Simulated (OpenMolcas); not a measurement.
**doublet [B2]+: a chain of runs**

Aim: a single-point energy (UHF/3-21G), then the energy (CASSCF(3,3)/3-21G), then the energy (CASPT2(3,3)/3-21G), then a single-point energy (SC-NEVPT2(3,3)/3-21G), then a single-point energy (MRCI(3,3)/3-21G) of doublet [B2]+. 

The calculation is run with OpenMolcas 26.06.

1 further run of the same task is left out (set aside as unsound or not needed).

**Experimental background.**

Diboron, B₂: measured properties of the free molecule

The values refer to gaseous B₂ in its triplet ground state, X ³Σg⁻, and all are taken from reference works. The bond length is given as 1.59 Å [1] and, for the equilibrium distance, as 1.589 Å [2]; the two agree to within rounding. The rotational constant Bₑ, from electronic spectroscopy, is 1.212 cm⁻¹ [4]. With the mass of ¹¹B it corresponds to the same bond length, so it is best compared with a calculation for ¹¹B₂. The harmonic stretching wavenumber ωₑ is 1051.3 cm⁻¹, also from electronic spectroscopy [4], and appears elsewhere as 1051 cm⁻¹ [3]. Anharmonicity has been removed from it, so its counterpart is a computed harmonic wavenumber, not a computed fundamental.

The bond strength is known much less closely. A bond enthalpy of 290 kJ/mol is given for B₂ → 2 B [5], a rounded textbook figure. Two older values are a dissociation energy of 3.0 ± 0.5 eV [1], which is also about 290 kJ/mol, and a D₀ of 276 ± 21 kJ/mol [6]. The three agree within the stated uncertainties, which are too wide to discriminate between calculations of good quality.

Sources

[1] a printed reference work, on molecular orbitals and bonding in diatomic molecules
[2] a printed reference work, on semiempirical orbital calculations compared with observed diatomic molecules
[3] a printed reference work, on vibrational spectra of diatomic molecules
[4] a printed reference work, on spectroscopic constants of diatomic molecules
[5] a printed reference work, on molecular orbitals of second-row diatomic molecules
[6] a printed reference work, on spatial-energy parameters and molecular dissociation energies

The runs below aren't set against these values.

## 1. The system as given

[B2]+: 2 atoms, total charge +1, spin state doublet. As SMILES of the parent species, `B#B`. The shape is that of a GFN2-xTB optimisation. That shape belongs to the parent species and isn't relaxed for this state.

Bond lengths: B1–B2 1.405 Å.

## 2. The energy at UHF/3-21G (run 1)

Contents of step1.inp:

```
* B2 Hartree-Fock

&gateway
 baslib=$CurrDir
 coord
 2
 angstrom
 B        0.000000       0.000000       0.000000
 B        0.000000       0.000000       1.405120
 basis=3-21G
 group=NoSym

&seward

&scf
 uhf
 charge=1
 spin=2
 scramble=0.25
 prorbitals=1 1
```

The basis set 3-21G is read from a file made from the Basis Set Exchange's data (not shown).

The run is started by

```console
$ export MOLCAS_MEM=1860
$ pymolcas step1.inp > step1.log
```

What it wrote:

```text
--- Start Module: gateway ---
[...]
--- Stop Module: gateway /rc=_RC_ALL_IS_WELL_ ---
--- Start Module: seward ---
[...]
      Basis functions           18
--- Stop Module: seward /rc=_RC_ALL_IS_WELL_ ---
--- Start Module: scf ---
[...]
       Convergence after  26 Iterations
[...]
::    Total SCF energy                                -48.4993057472
[...]
      Total spin, S                                     0.9002994404
[...]
      Total electronic charge=    9.000000
      Total            charge=    1.000000
[...]
      Dipole Moment (debye):
      Origin of the operator (angstrom)=    0.0000    0.0000    0.7026
                   X= -6.8092E-06               Y= -3.7484E-06               Z= -5.4389E-01           Total=  5.4389E-01
      Center of Charge (angstrom)
[...]
--- Stop Module: scf /rc=_RC_ALL_IS_WELL_ ---
[...]
```

Wall time 1.7 s (1 thread of Arm Neoverse V2, shared host); peak memory 0.37 GiB.

## 3. A single-point energy at CASSCF(3,3)/3-21G (run 2)

Contents of step2.inp:

```
* B2 CASSCF
&GATEWAY
BasLib = $CurrDir
Coord
2
angstrom
B        0.000000       0.000000       0.000000
B        0.000000       0.000000       1.405120
Basis = 3-21G
Group = NoSym
&SEWARD
&RASSCF
FileOrb = $CurrDir/step1.UnaOrb
Spin = 2
Nactel = 3 0 0
Inactive = 3
Ras2 = 3
OrbListing = Nothing
```

The basis set 3-21G is read from a file made from the Basis Set Exchange's data (not shown).

The run is started by

```console
$ export MOLCAS_MEM=1860
$ pymolcas step2.inp > step2.log
```

What it wrote:

```text
--- Start Module: gateway ---
[...]
--- Stop Module: gateway /rc=_RC_ALL_IS_WELL_ ---
--- Start Module: seward ---
[...]
      Basis functions           18
--- Stop Module: seward /rc=_RC_ALL_IS_WELL_ ---
--- Start Module: rasscf ---
[...]
      Number of active orbitals                  3
[...]
      Spin quantum number                      0.5
[...]
      Active orbitals                            3
[...]
      Number of CSFs                             8
[...]
      Number of root(s) required                 1
[...]
      Convergence after 15 iterations
[...]
      printout of CI-coefficients larger than  0.05 for root  1
      energy=     -48.499226
      conf/sym  111     Coeff  Weight
             1  2u0  -0.83526 0.69767
             8  0u2  -0.54985 0.30233
      Natural orbitals and occupation numbers for root  1
      sym 1:   1.395331   1.000000   0.604669
      ************************************************************************************************************************
      *                                                    Final results                                                     *
[...]
::    RASSCF root number  1 Total energy:    -48.49922552
[...]
      Total electronic charge=    9.000000
      Total            charge=    1.000000
[...]
      Dipole Moment (debye):
      Origin of the operator (angstrom)=    0.0000    0.0000    0.7026
                   X=  2.6470E-06               Y= -2.2403E-06               Z=  9.1575E-04           Total=  9.1576E-04
      Center of Charge (angstrom)
[...]
--- Stop Module: rasscf /rc=_RC_ALL_IS_WELL_ ---
[...]
```

It took 1.6 s on 1 thread of Arm Neoverse V2, shared host; peak memory 0.37 GiB.

## 4. The energy at CASPT2(3,3)/3-21G (run 3)

Contents of step3.input:

```
&GATEWAY
 BasLib
 $CurrDir
 Coord
 2
 angstrom
 B        0.000000       0.000000       0.000000
 B        0.000000       0.000000       1.405120
 Basis
 3-21G
 Group
 NoSym

&SEWARD

&RASSCF
 FileOrb
 $CurrDir/step2.RasOrb
 Spin
 2
 Nactel
 3 0 0
 Inactive
 3
 Ras2
 3
 OrbListing
 Nothing

&CASPT2
 Imaginary
 0.1
 Frozen
 2
```

The basis set 3-21G is read from a file made from the Basis Set Exchange's data (not shown).

The run is started by

```console
$ export MOLCAS_MEM=1860
$ pymolcas step3.input > step3.log
```

What it wrote:

```text
--- Start Module: gateway ---
[...]
--- Stop Module: gateway /rc=_RC_ALL_IS_WELL_ ---
[...]
      Basis functions           18
[...]
--- Start Module: rasscf ---
[...]
      Number of active orbitals                  3
[...]
      Spin quantum number                      0.5
[...]
      Active orbitals                            3
[...]
      Number of CSFs                             8
[...]
      Number of root(s) required                 1
[...]
      Convergence after  4 iterations
[...]
      printout of CI-coefficients larger than  0.05 for root  1
      energy=     -48.499226
      conf/sym  111     Coeff  Weight
             1  2u0  -0.83526 0.69766
             8  0u2  -0.54985 0.30234
      Natural orbitals and occupation numbers for root  1
      sym 1:   1.395321   1.000000   0.604679
      ************************************************************************************************************************
      *                                                    Final results                                                     *
[...]
::    RASSCF root number  1 Total energy:    -48.49922552
[...]
      Total electronic charge=    9.000000
      Total            charge=    1.000000
[...]
      Dipole Moment (debye):
      Origin of the operator (angstrom)=    0.0000    0.0000    0.7026
                   X=  1.7173E-06               Y= -1.4773E-06               Z=  7.9675E-04           Total=  7.9675E-04
      Center of Charge (angstrom)
[...]
--- Stop Module: rasscf /rc=_RC_ALL_IS_WELL_ ---
--- Start Module: caspt2 ---
[...]
 ###    WARNING: User changed nr of frozen orbitals.                         ###
 ###############################################################################
[...]
      E2 (Variational):          -0.0410656060
      Total energy:             -48.5402911235
[...]
      Reference weight:           0.97302
[...]
::    CASPT2 Root  1     Total energy:    -48.54029112
[...]
--- Stop Module: caspt2 /rc=_RC_ALL_IS_WELL_ ---
[...]
```

Run time: 1.5 s. Hardware: 1 thread of Arm Neoverse V2, shared host; peak memory 0.37 GiB.

## 5. The energy at SC-NEVPT2(3,3)/3-21G (run 4)

Contents of step4.inp:

```
&GATEWAY
 BasLib=$CurrDir
 Coord
 2
 angstrom
 B        0.000000       0.000000       0.000000
 B        0.000000       0.000000       1.405120
 Basis=3-21G
 Group=NoSym

&SEWARD

&RASSCF
 FileOrb=$CurrDir/step2.RasOrb
 Spin=2
 Nactel=3 0 0
 Inactive=3
 Ras2=3
 OrbListing=Nothing

&CASPT2
 SC-NEVPT2
 Frozen=2
```

The basis set 3-21G is read from a file made from the Basis Set Exchange's data (not shown).

The run is started by

```console
$ export MOLCAS_MEM=1860
$ pymolcas step4.inp > step4.log
```

What it wrote:

```text
--- Start Module: gateway ---
[...]
--- Stop Module: gateway /rc=_RC_ALL_IS_WELL_ ---
[...]
      Basis functions           18
[...]
--- Start Module: rasscf ---
[...]
      Number of active orbitals                  3
[...]
      Spin quantum number                      0.5
[...]
      Active orbitals                            3
[...]
      Number of CSFs                             8
[...]
      Number of root(s) required                 1
[...]
      Convergence after  4 iterations
[...]
      printout of CI-coefficients larger than  0.05 for root  1
      energy=     -48.499226
      conf/sym  111     Coeff  Weight
             1  2u0  -0.83526 0.69766
             8  0u2  -0.54985 0.30234
      Natural orbitals and occupation numbers for root  1
      sym 1:   1.395321   1.000000   0.604679
      ************************************************************************************************************************
      *                                                    Final results                                                     *
[...]
::    RASSCF root number  1 Total energy:    -48.49922552
[...]
      Total electronic charge=    9.000000
      Total            charge=    1.000000
[...]
      Dipole Moment (debye):
      Origin of the operator (angstrom)=    0.0000    0.0000    0.7026
                   X=  1.7173E-06               Y= -1.4773E-06               Z=  7.9675E-04           Total=  7.9675E-04
      Center of Charge (angstrom)
[...]
--- Stop Module: rasscf /rc=_RC_ALL_IS_WELL_ ---
--- Start Module: caspt2 ---
[...]
 ###    WARNING: User changed nr of frozen orbitals.                         ###
 ###############################################################################
[...]
      E2 (Variational):          -0.0384904470
[...]
      E2 (Variational):          -0.0382517059
      Total energy:             -48.5374772234
[...]
      Reference weight:           0.97642
[...]
::    SC-NEVPT2 Root  1     Total energy:    -48.53747722
[...]
--- Stop Module: caspt2 /rc=_RC_ALL_IS_WELL_ ---
[...]
```

It took 1.4 s on 1 thread of Arm Neoverse V2, shared host; peak memory 0.37 GiB.

## 6. A single-point energy at MRCI(3,3)/3-21G (run 5)

Contents of step5.inp:

```
&gateway
baslib
$CurrDir
coord
2
angstrom
B        0.000000       0.000000       0.000000
B        0.000000       0.000000       1.405120
basis
3-21G
group
NoSym
&seward
&rasscf
fileorb
$CurrDir/step2.RasOrb
spin
2
nactel
3 0 0
inactive
3
ras2
3
orblisting
Nothing
&motra
lumorb
frozen
2
&guga
electrons
5
spin
2
inactive
1
active
3
ciall
1
&mrci
sdci
```

The basis set 3-21G is read from a file made from the Basis Set Exchange's data (not shown).

The run is started by

```console
$ export MOLCAS_MEM=1860
$ pymolcas step5.inp > step5.log
```

What it wrote:

```text
--- Start Module: gateway ---
[...]
--- Stop Module: gateway /rc=_RC_ALL_IS_WELL_ ---
[...]
      Basis functions           18
[...]
      Number of active orbitals                  3
[...]
      Spin quantum number                      0.5
[...]
      Active orbitals                            3
[...]
      Number of CSFs                             8
[...]
      Number of root(s) required                 1
[...]
      Convergence after  4 iterations
[...]
      printout of CI-coefficients larger than  0.05 for root  1
      energy=     -48.499226
      conf/sym  111     Coeff  Weight
             1  2u0  -0.83526 0.69766
             8  0u2  -0.54985 0.30234
      Natural orbitals and occupation numbers for root  1
      sym 1:   1.395321   1.000000   0.604679
      ************************************************************************************************************************
      *                                                    Final results                                                     *
[...]
::    RASSCF root number  1 Total energy:    -48.49922552
[...]
      Dipole Moment (debye):
      Origin of the operator (angstrom)=    0.0000    0.0000    0.7026
                   X=  1.7173E-06               Y= -1.4773E-06               Z=  7.9675E-04           Total=  7.9675E-04
      Center of Charge (angstrom)
[...]
      *** WARNING: Default frozen orbitals is overwritten by user input.
      *** Default values:   2
[...]
--- Start Module: guga ---
[...]
--- Stop Module: guga /rc=_RC_ALL_IS_WELL_ ---
--- Start Module: mrci ---
[...]
       (But an ACPF correction will be computed)
       USE THE DEFAULT ACPF G-VALUE GFAC=  0.40000000000000002
[...]
                      CI ENERGY:   -48.56031476
[...]
                ACPF CORRECTION:    -0.00309073
[...]
      Total electronic charge=    9.000000
      Total            charge=    1.000000
[...]
     ACPF CORRECTION:     -0.00309073
[...]
  CI State   1     Total energy:    -48.56031476     QDav:     -0.00533104     QACPF:     -0.00309073
[...]
--- Stop Module: mrci /rc=_RC_ALL_IS_WELL_ ---
[...]
```

It took 1.5 s on 1 thread of Arm Neoverse V2, shared host; peak memory 0.37 GiB.

## 7. What came out

| quantity | value |
| --- | --- |
| run 1, UHF/3-21G: total energy | -48.49931 Eh |
| run 1, UHF/3-21G: HOMO energy (highest over α and β) | -18.48 eV |
| run 1, UHF/3-21G: LUMO energy (lowest over α and β) | -8.78 eV |
| run 1, UHF/3-21G: ⟨S²⟩ | 1.711 |
| run 2, CASSCF(3,3)/3-21G: total energy | -48.49923 Eh |
| run 3, CASPT2(3,3)/3-21G: total energy | -48.54029 Eh |
| run 4, SC-NEVPT2(3,3)/3-21G: total energy | -48.53748 Eh |
| run 5, MRCI(3,3)/3-21G: total energy | -48.56031 Eh |

**Reading.** ⟨S²⟩ (run 1, UHF/3-21G) is 1.71 where a pure doublet has 0.75: the reference is spin-contaminated.
